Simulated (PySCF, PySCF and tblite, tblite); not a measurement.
# C₄H₆: conformers and averaged spectra, part 4 of 4

PySCF and tblite. Atoms count from 0. The steps go on from the part before.

### 25 Shieldings, conformer 1: PBE0/pcSseg-1 in water

Job settings and geometry (Å):

```
{"job": {"xc": "PBE0", "basis": "pcSseg-1", "solvent": "water", "kind": "nmr", "pop": false}, "charge": 0, "multiplicity": 1}
C      1.751032    -0.230651    -0.603620
C      0.651667    -0.307479     0.159018
C     -0.529321     0.521936    -0.020181
C     -1.625350     0.450903     0.747748
H      2.615809    -0.874692    -0.428862
H      1.819054     0.482877    -1.430772
H      0.617126    -1.033632     0.979504
H     -0.495591     1.246645    -0.841998
H     -2.488343     1.098106     0.575964
H     -1.692219    -0.260662     1.576692
```

Log:

```text
coarse grid: 8064 points
cycle   1  E = -155.7278828343  dE =  2.790e-01  |g| = 2.874e-01  |ddm| = 2.714e+00
cycle   2  E = -155.7336727099  dE = -5.790e-03  |g| = 2.592e-01  |ddm| = 4.575e-01
cycle   3  E = -155.7519430492  dE = -1.827e-02  |g| = 9.534e-03  |ddm| = 2.077e-01
cycle   4  E = -155.7519508768  dE = -7.828e-06  |g| = 9.158e-03  |ddm| = 1.487e-02
cycle   5  E = -155.7519706847  dE = -1.981e-05  |g| = 2.095e-03  |ddm| = 7.483e-03
cycle   6  E = -155.7519717910  dE = -1.106e-06  |g| = 1.150e-04  |ddm| = 1.472e-03
final grid: 77064 points
cycle   7  E = -155.7770042605  dE = -1.897e-05  |g| = 5.796e-03  |ddm| = 2.247e-02
cycle   8  E = -155.7770054615  dE = -1.201e-06  |g| = 5.457e-03  |ddm| = 8.986e-03
cycle   9  E = -155.7770135519  dE = -8.090e-06  |g| = 4.801e-04  |ddm| = 4.338e-03
cycle  10  E = -155.7770136051  dE = -5.319e-08  |g| = 1.381e-04  |ddm| = 4.131e-04
cycle  11  E = -155.7770136099  dE = -4.797e-09  |g| = 7.870e-06  |ddm| = 9.444e-05
cycle  12  E = -155.7770136099  dE = -1.410e-11  |g| = 3.322e-07  |ddm| = 1.045e-05
converged SCF energy = -155.7770136099

GIAO shielding tensors (ppm)
atom      isotropic    diamagn.    paramagn.     s11        s22        s33       span
  0 C       57.059     254.789    -197.730    -52.405     64.101    159.481    211.886
  1 C       37.993     255.619    -217.626    -76.818     43.062    147.733    224.552
  2 C       37.999     255.619    -217.620    -76.805     43.066    147.737    224.542
  3 C       57.063     254.827    -197.764    -52.394     64.101    159.481    211.875
  4 H       25.623      29.076      -3.452     23.373     24.942     28.556      5.183
  5 H       25.569      30.485      -4.916     22.824     25.033     28.851      6.027
  6 H       24.626      31.791      -7.165     22.288     23.690     27.900      5.612
  7 H       24.626      31.747      -7.121     22.289     23.690     27.899      5.610
  8 H       25.624      29.069      -3.445     23.374     24.942     28.556      5.182
  9 H       25.569      30.533      -4.964     22.824     25.033     28.851      6.026
```

Wall time 4.5 s (1 thread of Arm Neoverse V2, shared host); peak memory 0.47 GiB.

Key values: HOMO -6.84 eV, LUMO -0.88 eV; dipole 0.00 D.

### 26 Single-point energy, conformer 1: PBE0/def2-TZVP in water

Changed since step 25:

```diff
@@ -1,2 +1,2 @@
-{"job": {"xc": "PBE0", "basis": "pcSseg-1", "solvent": "water", "kind": "nmr", "pop": false}, "charge": 0, "multiplicity": 1}
+{"job": {"xc": "PBE0", "basis": "def2-TZVP", "solvent": "water", "kind": "sp"}, "charge": 0, "multiplicity": 1}
 C      1.751032    -0.230651    -0.603620
```

Log:

```text
coarse grid: 8064 points
cycle   1  E = -155.8339122858  dE =  2.721e-01  |g| = 3.163e-01  |ddm| = 2.217e+00
cycle   2  E = -155.8385148643  dE = -4.603e-03  |g| = 2.934e-01  |ddm| = 4.670e-01
cycle   3  E = -155.8616398521  dE = -2.312e-02  |g| = 1.601e-02  |ddm| = 2.111e-01
cycle   4  E = -155.8616354008  dE =  4.451e-06  |g| = 1.761e-02  |ddm| = 2.436e-02
cycle   5  E = -155.8617115992  dE = -7.620e-05  |g| = 1.752e-03  |ddm| = 1.061e-02
cycle   6  E = -155.8617123723  dE = -7.732e-07  |g| = 2.145e-04  |ddm| = 1.939e-03
final grid: 77064 points
cycle   7  E = -155.8520095570  dE = -3.926e-05  |g| = 6.009e-03  |ddm| = 7.647e-02
cycle   8  E = -155.8520104065  dE = -8.495e-07  |g| = 5.635e-03  |ddm| = 8.487e-03
cycle   9  E = -155.8520188237  dE = -8.417e-06  |g| = 4.573e-04  |ddm| = 3.831e-03
cycle  10  E = -155.8520188561  dE = -3.234e-08  |g| = 2.917e-04  |ddm| = 4.337e-04
cycle  11  E = -155.8520188771  dE = -2.100e-08  |g| = 1.397e-05  |ddm| = 1.721e-04
cycle  12  E = -155.8520188771  dE = -4.565e-11  |g| = 1.239e-06  |ddm| = 2.564e-05
converged SCF energy = -155.8520188771
```

Wall time 4.6 s (1 thread of Arm Neoverse V2, shared host); peak memory 0.67 GiB.

This run: HOMO -6.82 eV, LUMO -0.91 eV; dipole 0.00 D.

### 27 Shieldings, conformer 2: PBE0/pcSseg-1 in water

Job settings and geometry (Å):

```
{"job": {"xc": "PBE0", "basis": "pcSseg-1", "solvent": "water", "kind": "nmr", "pop": false}, "charge": 0, "multiplicity": 1}
C     -1.297531     0.926729     0.142697
C     -0.796761    -0.276382     0.452359
C      0.464709    -0.837674    -0.041650
C      1.535078    -0.138085    -0.440469
H     -2.240790     1.273823     0.572208
H     -0.788479     1.599731    -0.554859
H     -1.376376    -0.926202     1.119254
H      0.522183    -1.932827    -0.058888
H      2.431888    -0.640305    -0.812243
H      1.554963     0.955848    -0.400936
```

Log:

```text
coarse grid: 8064 points
cycle   1  E = -155.7225567785  dE =  2.724e-01  |g| = 2.930e-01  |ddm| = 2.715e+00
cycle   2  E = -155.7272198076  dE = -4.663e-03  |g| = 2.728e-01  |ddm| = 4.646e-01
cycle   3  E = -155.7471759450  dE = -1.996e-02  |g| = 1.173e-02  |ddm| = 2.149e-01
cycle   4  E = -155.7471794458  dE = -3.501e-06  |g| = 1.192e-02  |ddm| = 1.905e-02
cycle   5  E = -155.7472145358  dE = -3.509e-05  |g| = 2.527e-03  |ddm| = 9.415e-03
cycle   6  E = -155.7472160741  dE = -1.538e-06  |g| = 1.224e-04  |ddm| = 1.967e-03
final grid: 77064 points
cycle   7  E = -155.7714804559  dE = -1.552e-05  |g| = 5.568e-03  |ddm| = 1.845e-02
cycle   8  E = -155.7714812324  dE = -7.765e-07  |g| = 5.368e-03  |ddm| = 8.581e-03
cycle   9  E = -155.7714890291  dE = -7.797e-06  |g| = 4.218e-04  |ddm| = 4.210e-03
cycle  10  E = -155.7714890661  dE = -3.699e-08  |g| = 1.675e-04  |ddm| = 3.797e-04
cycle  11  E = -155.7714890732  dE = -7.124e-09  |g| = 1.380e-05  |ddm| = 1.231e-04
cycle  12  E = -155.7714890733  dE = -4.667e-11  |g| = 2.247e-06  |ddm| = 1.928e-05
converged SCF energy = -155.7714890733

GIAO shielding tensors (ppm)
atom      isotropic    diamagn.    paramagn.     s11        s22        s33       span
  0 C       61.271     256.170    -194.899    -50.928     65.936    168.804    219.732
  1 C       40.913     255.633    -214.720    -81.474     47.721    156.491    237.965
  2 C       40.905     255.632    -214.727    -81.473     47.694    156.494    237.967
  3 C       61.280     256.170    -194.889    -50.916     65.952    168.805    219.721
  4 H       25.680      29.038      -3.357     23.473     24.895     28.672      5.199
  5 H       25.178      31.609      -6.431     22.504     24.453     28.575      6.071
  6 H       24.750      30.417      -5.667     22.888     23.819     27.544      4.656
  7 H       24.751      30.414      -5.663     22.888     23.819     27.546      4.658
  8 H       25.680      29.033      -3.354     23.473     24.894     28.672      5.198
  9 H       25.178      31.609      -6.431     22.505     24.453     28.575      6.070
```

It took 4.5 s on 1 thread of Arm Neoverse V2, shared host; peak memory 0.47 GiB.

This run: HOMO -6.89 eV, LUMO -0.98 eV; dipole 0.06 D.

### 28 Single-point energy, conformer 2: PBE0/def2-TZVP in water

Changed since step 27:

```diff
@@ -1,2 +1,2 @@
-{"job": {"xc": "PBE0", "basis": "pcSseg-1", "solvent": "water", "kind": "nmr", "pop": false}, "charge": 0, "multiplicity": 1}
+{"job": {"xc": "PBE0", "basis": "def2-TZVP", "solvent": "water", "kind": "sp"}, "charge": 0, "multiplicity": 1}
 C     -1.297531     0.926729     0.142697
```

Log:

```text
coarse grid: 8064 points
cycle   1  E = -155.8275179042  dE =  2.660e-01  |g| = 3.222e-01  |ddm| = 2.212e+00
cycle   2  E = -155.8304654476  dE = -2.948e-03  |g| = 3.093e-01  |ddm| = 4.477e-01
cycle   3  E = -155.8559863920  dE = -2.552e-02  |g| = 1.282e-02  |ddm| = 2.205e-01
cycle   4  E = -155.8560287407  dE = -4.235e-05  |g| = 4.565e-03  |ddm| = 2.073e-02
cycle   5  E = -155.8560323829  dE = -3.642e-06  |g| = 2.617e-03  |ddm| = 4.699e-03
final grid: 77064 points
cycle   6  E = -155.8461865991  dE = -3.064e-05  |g| = 7.101e-03  |ddm| = 4.273e-02
cycle   7  E = -155.8461795677  dE =  7.031e-06  |g| = 8.872e-03  |ddm| = 9.280e-03
cycle   8  E = -155.8461984252  dE = -1.886e-05  |g| = 1.455e-03  |ddm| = 5.145e-03
cycle   9  E = -155.8461989694  dE = -5.442e-07  |g| = 1.759e-04  |ddm| = 9.458e-04
cycle  10  E = -155.8461989776  dE = -8.175e-09  |g| = 2.380e-05  |ddm| = 1.655e-04
cycle  11  E = -155.8461989777  dE = -1.380e-10  |g| = 3.459e-06  |ddm| = 3.619e-05
converged SCF energy = -155.8461989777
```

Run time: 4.7 s. Hardware: 1 thread of Arm Neoverse V2, shared host; peak memory 0.68 GiB.

Key values: HOMO -6.86 eV, LUMO -1.02 eV; dipole 0.11 D.

### 29 Averages: properties at PBE0/pcSseg-1 in water

Job settings and geometry (Å):

```
{"job": {"study": "conf", "smiles": "C=CC=C", "search": {"seed": 2622, "n_embed": 90, "ff_keep": 14, "window": 4.0, "nmax": 5, "temps": [200, 250, 298.15, 350, 400], "t_ref": 298.15, "order": 0.0005, "geom": true}, "level": {"nmr": {"xc": "PBE0", "basis": "pcSseg-1", "solvent": "water"}, "sp": {"xc": "PBE0", "basis": "def2-TZVP", "solvent": "water"}}, "kind": "conf"}, "charge": 0, "multiplicity": 1}
C      1.751032    -0.230651    -0.603620
C      0.651667    -0.307479     0.159018
C     -0.529321     0.521936    -0.020181
C     -1.625350     0.450903     0.747748
H      2.615809    -0.874692    -0.428862
H      1.819054     0.482877    -1.430772
H      0.617126    -1.033632     0.979504
H     -0.495591     1.246645    -0.841998
H     -2.488343     1.098106     0.575964
H     -1.692219    -0.260662     1.576692
```

Log:

```text
conformer  sym    E(xTB)   E(DFT)   G(298.15 K)  weight  dipole/D
    1     C2h     0.000    0.000    0.000   0.9926    0.005
    2     C2      2.336    3.538    2.905   0.0074    0.114

mean shielding (ppm) by class
class atoms           200 K      250 K   298.15 K      350 K      400 K
  0 C  0,3           57.063     57.071     57.092     57.134     57.193
  1 C  1,2           37.997     38.003     38.017     38.046     38.087
  2 H  4,8           25.624     25.624     25.624     25.625     25.625
  3 H  5,9           25.569     25.568     25.566     25.563     25.557
  4 H  6,7           24.626     24.626     24.627     24.628      24.63
```

Run time: 18 s. Hardware: 1 thread of Arm Neoverse V2, shared host. This counts the runs that the step sums up.

Against the first level, at 298 K (shifts, ppm; largest changes first):

```csv
atoms,PBE0/pcSseg-1,PBE0/pcSseg-1 in water,change
"C0, C3",126.0,128.4,+2.4
"C1, C2",146.3,147.5,+1.2
"H4, H8",5.41,5.62,+0.21
"H5, H9",5.47,5.67,+0.21
"H6, H7",6.44,6.61,+0.18
```

Weights: from PBE0/def2-TZVP energies 1: 99 %, 2: 1 %; from PBE0/def2-TZVP in water energies 1: 99 %, 2: 1 % (with a dispersion term where the level has one and the same thermal terms, so they don't follow from the SCF energies alone). Times: 19 s and 18 s.

### 30 Summary of results

The summary covers parts 1 to 4.

| quantity | value |
| --- | --- |
| conformers | 2; the first in weight is no. 1 (C2h), 99 % at 298 K |
| root-mean-square dipole | 0.01 D |
| averaged 13C shifts (PBE0/pcSseg-1) | 146.3, 126.0 ppm |
| averaged 1H shifts (PBE0/pcSseg-1) | 6.44, 5.47, 5.41 ppm |

What this shows: Conformer 1 leads with 99 % at 298 K, and its share goes from 100 % at 200 K to 97 % at 400 K. Going from PBE0/pcSseg-1 to PBE0/pcSseg-1 in cyclohexane moves C0 most, by 0.9 ppm; the energies behind both averages, dispersion terms included where typed, rank the same conformer first. Going from PBE0/pcSseg-1 to PBE0/pcSseg-1 in chloroform moves C0 most, by 1.6 ppm; the energies behind both averages, dispersion terms included where typed, rank the same conformer first. Between PBE0/pcSseg-1 and PBE0/pcSseg-1 in acetone, C0 changes most, by 2.3 ppm; the energies behind both averages, dispersion terms included where typed, rank the same conformer first. Between PBE0/pcSseg-1 and PBE0/pcSseg-1 in water, C0 changes most, by 2.4 ppm; the energies behind both averages, dispersion terms included where typed, rank the same conformer first.
